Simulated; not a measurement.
# SiCl4 (silicon tetrachloride) at CAM-B3LYP/cc-pVDZ

Aim: the vertical ionisation energy of SiCl4 (silicon tetrachloride) at CAM-B3LYP/cc-pVDZ, from 2 runs. 

Program for the calculation: unnamed code.

43 further runs of the same task are left out: 3 that didn't finish, 40 set aside as unsound or not needed.

**Experimental background.**

Silicon tetrachloride is a tetrahedral molecule, described here mainly in the gas phase by values compiled in reference works, which serve for orientation rather than as fine tests. The Si–Cl bond length is 202.0 pm [5].

Photoelectron spectroscopy of the valence shell gives an adiabatic ionisation energy of 11.79 ± 0.01 eV for the 1t₁ orbital [1]. The vertical value for the same orbital is 12.12 ± 0.02 eV [1], which is 0.33 eV higher, so the two should not be interchanged in a comparison. Further vertical energies include 13.03 ± 0.03 eV for 3t₂, 15.27 ± 0.01 eV for 2t₂ and 18.10 ± 0.02 eV for 2a₁ [1].

In the core region, the Si 2p binding energy of the gas is 110.3 eV, also from photoelectron spectroscopy [7]. Spin–orbit coupling, absent from a scalar-relativistic calculation, places 2p₃/₂ roughly 0.2 eV below the weighted mean of the Si 2p level and 2p₁/₂ roughly 0.4 eV above it.

The compiled vibrational frequencies, which probably come from Raman spectra of the liquid, are 150 cm⁻¹ for the doubly degenerate bend, 221 cm⁻¹ for the triply degenerate bend and 424 cm⁻¹ for the symmetric stretch [8]. For the triply degenerate stretch the same compilation gives 608 cm⁻¹ [8], an older value that is low beside the usual gas-phase one near 620 cm⁻¹.

The enthalpy of formation of the gas from the elements is tabulated as −657.0 kJ/mol [2] and as −662.75 kJ/mol [3], a difference of 5.75 kJ/mol. An older compiled value at 298.15 K, −150 ± 1 kcal/mol [4], is about 30 to 35 kJ/mol less negative than these, well outside its stated uncertainty, and is doubtful.

The tabulated mean Si–Cl bond energy is 381 kJ/mol [6], which is low beside the mean of roughly 400 kJ/mol that follows from the first two formation enthalpies above. It is also well below the energy needed to remove the first chlorine atom from SiCl₄ and is not to be compared with a calculated first dissociation energy.

Sources

[1] a printed reference work, on photoelectron ionization energies of small inorganic molecules
[2] a printed reference work, on standard thermodynamic data of inorganic and organic substances
[3] a printed reference work, on thermochemical and exergy tables of inorganic chemicals
[4] a printed reference work, on thermodynamic tables of gaseous halides and elements
[5] a printed reference work, on bond lengths and angles of period 3 molecules
[6] a printed reference work, on properties and production of silicon halides
[7] a printed reference work, on core-level binding energies from photoelectron spectroscopy
[8] a printed reference work, on molecular constants of gaseous chlorine compounds

The runs below aren't set against these values.

## Step 1: The structure to begin with

SiCl4: 5 atoms, total charge 0, spin state singlet. As SMILES, `Cl[Si](Cl)(Cl)Cl`. The coordinates come from a PBE0-D4/def2-TZVP relaxation.

Bond lengths: Cl1–Si2 2.021 Å, Si2–Cl3 2.022 Å, Si2–Cl4 2.022 Å, Si2–Cl5 2.021 Å. Angles: Cl1–Si2–Cl3 109.5°, Cl1–Si2–Cl4 109.5°, Cl1–Si2–Cl5 109.5°, Cl3–Si2–Cl4 109.5°, Cl3–Si2–Cl5 109.5°, Cl4–Si2–Cl5 109.5°.

## Step 2: The energy at CAM-B3LYP/cc-pVDZ

File input.yaml:

```yaml
crystal:
  periodic: [false, false, false]
  atoms:
    - symbol: Cl
      position_ang: [-0.962600, -0.087600, 1.762300]
    - symbol: Si
      position_ang: [0.010000, -0.014700, -0.008300]
    - symbol: Cl
      position_ang: [1.655400, -1.185900, 0.078100]
    - symbol: Cl
      position_ang: [-1.212100, -0.676900, -1.476100]
    - symbol: Cl
      position_ang: [0.559300, 1.891400, -0.397500]
basis:
  gaussian:
    orbitals: cc-pVDZ
hamiltonian:
  xc: {name: CAM-B3LYP}
accuracy: high
output: {orbitals: {seedname: orbitals}}
```

Run with:

```bash
$ dft run input.yaml --threads 1 --pin off --max-ram 3480MiB --events-out events.jsonl --progress --plain --runs-dir runs
```

Log:

```text
Warning: RAYON_NUM_THREADS=1 ignored (pool sized by the plan → 1); use --threads N
Functional definition: CAM-B3LYP
  name "CAM-B3LYP"
  parameter alpha = 0.19
  parameter beta = 0.46
  parameter omega = 0.33/bohr
  parameter ac = 0.81
  exchange = (1 - alpha - beta)*b88_x + beta*b88_x_sr(omega) + alpha*exact_x + beta*exact_x_lr(omega)
  correlation = (1 - ac)*vwn5_c + ac*lyp_c
2011 factors; integrals over basis functions are off by at most 3.0e-9 eV
427 factors; integrals over basis functions are off by at most 2.0e-9 eV
mean field evaluation 1: about -57974.0595 eV, gradient 2.1e1 eV
mean field evaluation 2: about -57974.1220 eV, gradient 2.2e1 eV
mean field evaluation 4: about -57975.3300 eV, gradient 3.6e-1 eV
mean field evaluation 8: about -57975.4687 eV, gradient 9.4e-3 eV
mean field evaluation 16: about -57975.4687 eV, gradient 1.3e-6 eV
mean field -57975.46870762 eV, -2130.5591778209 hartree, gradient 1.6e-8 eV, S^2 0.000000; 0 other end points of the search recorded, 0 dependent functions left out
reference -57975.46872709 eV, -2130.5591785364 hartree; 41, 41 occupied and 49, 49 virtual orbitals, 2011 factors
Total energy: -57975.46872709 eV, -2130.5591785364 hartree
```

Wall time 6.9 s (1 thread of Intel Xeon 6975P-C (Granite Rapids), shared host); peak memory 0.46 GiB.

## Step 3: The doublet cation

File job.yaml:

```yaml
crystal:
  periodic: [false, false, false]
  atoms:
    - {symbol: Cl, position_ang: [-0.962600, -0.087600, 1.762300]}
    - {symbol: Si, position_ang: [0.010000, -0.014700, -0.008300]}
    - {symbol: Cl, position_ang: [1.655400, -1.185900, 0.078100]}
    - {symbol: Cl, position_ang: [-1.212100, -0.676900, -1.476100]}
    - {symbol: Cl, position_ang: [0.559300, 1.891400, -0.397500]}
basis:
  gaussian:
    orbitals: cc-pVDZ
total_charge: 1
magnetization:
  spin_polarized: true
  initial_magnetization: 1
hamiltonian:
  xc: {name: CAM-B3LYP}
accuracy: high
output:
  orbitals: {seedname: orbitals}
```

Run with:

```bash
$ dft run job.yaml --threads 1 --pin off --max-ram 3480MiB --events-out events.jsonl --progress --plain --runs-dir runs
```

Log (excerpt; [...] marks lines left out):

```text
Warning: RAYON_NUM_THREADS=1 ignored (pool sized by the plan → 1); use --threads N
[... 2 set-up lines as earlier in the session ...]
[...]
2010 factors; integrals over basis functions are off by at most 3.0e-9 eV
427 factors; integrals over basis functions are off by at most 2.0e-9 eV
[...]
mean field -57963.63788059 eV, -2130.1244029469 hartree, gradient 4.7e-8 eV, S^2 0.756158; 6 other end points of the search recorded, 0 dependent functions left out
reference -57963.63789971 eV, -2130.1244036496 hartree; 41, 40 occupied and 49, 50 virtual orbitals, 2010 factors
Total energy: -57963.63789971 eV, -2130.1244036496 hartree
```

Wall time 28 s (1 thread of Intel Xeon 6975P-C (Granite Rapids), shared host); peak memory 0.74 GiB.

## Step 4: Results

At CAM-B3LYP/cc-pVDZ:

```
                                          quantity           value
                       singlet SiCl4: total energy  -2130.55918 Eh
                        singlet SiCl4: HOMO energy       -10.81 eV
                        singlet SiCl4: LUMO energy         0.68 eV
                      singlet SiCl4: HOMO–LUMO gap        11.49 eV
                      doublet cation: total energy  -2130.12440 Eh
doublet cation: HOMO energy (highest over α and β)       -16.10 eV
 doublet cation: LUMO energy (lowest over α and β)       -12.85 eV
                              doublet cation: ⟨S²⟩           0.756
vertical ionisation energy (to the doublet cation)       11.831 eV
```

In words: Removing an electron at fixed nuclei costs 11.83 eV (273 kcal/mol). −ε(HOMO) before ionisation, 10.81 eV, is 1.02 eV below this ionisation energy.
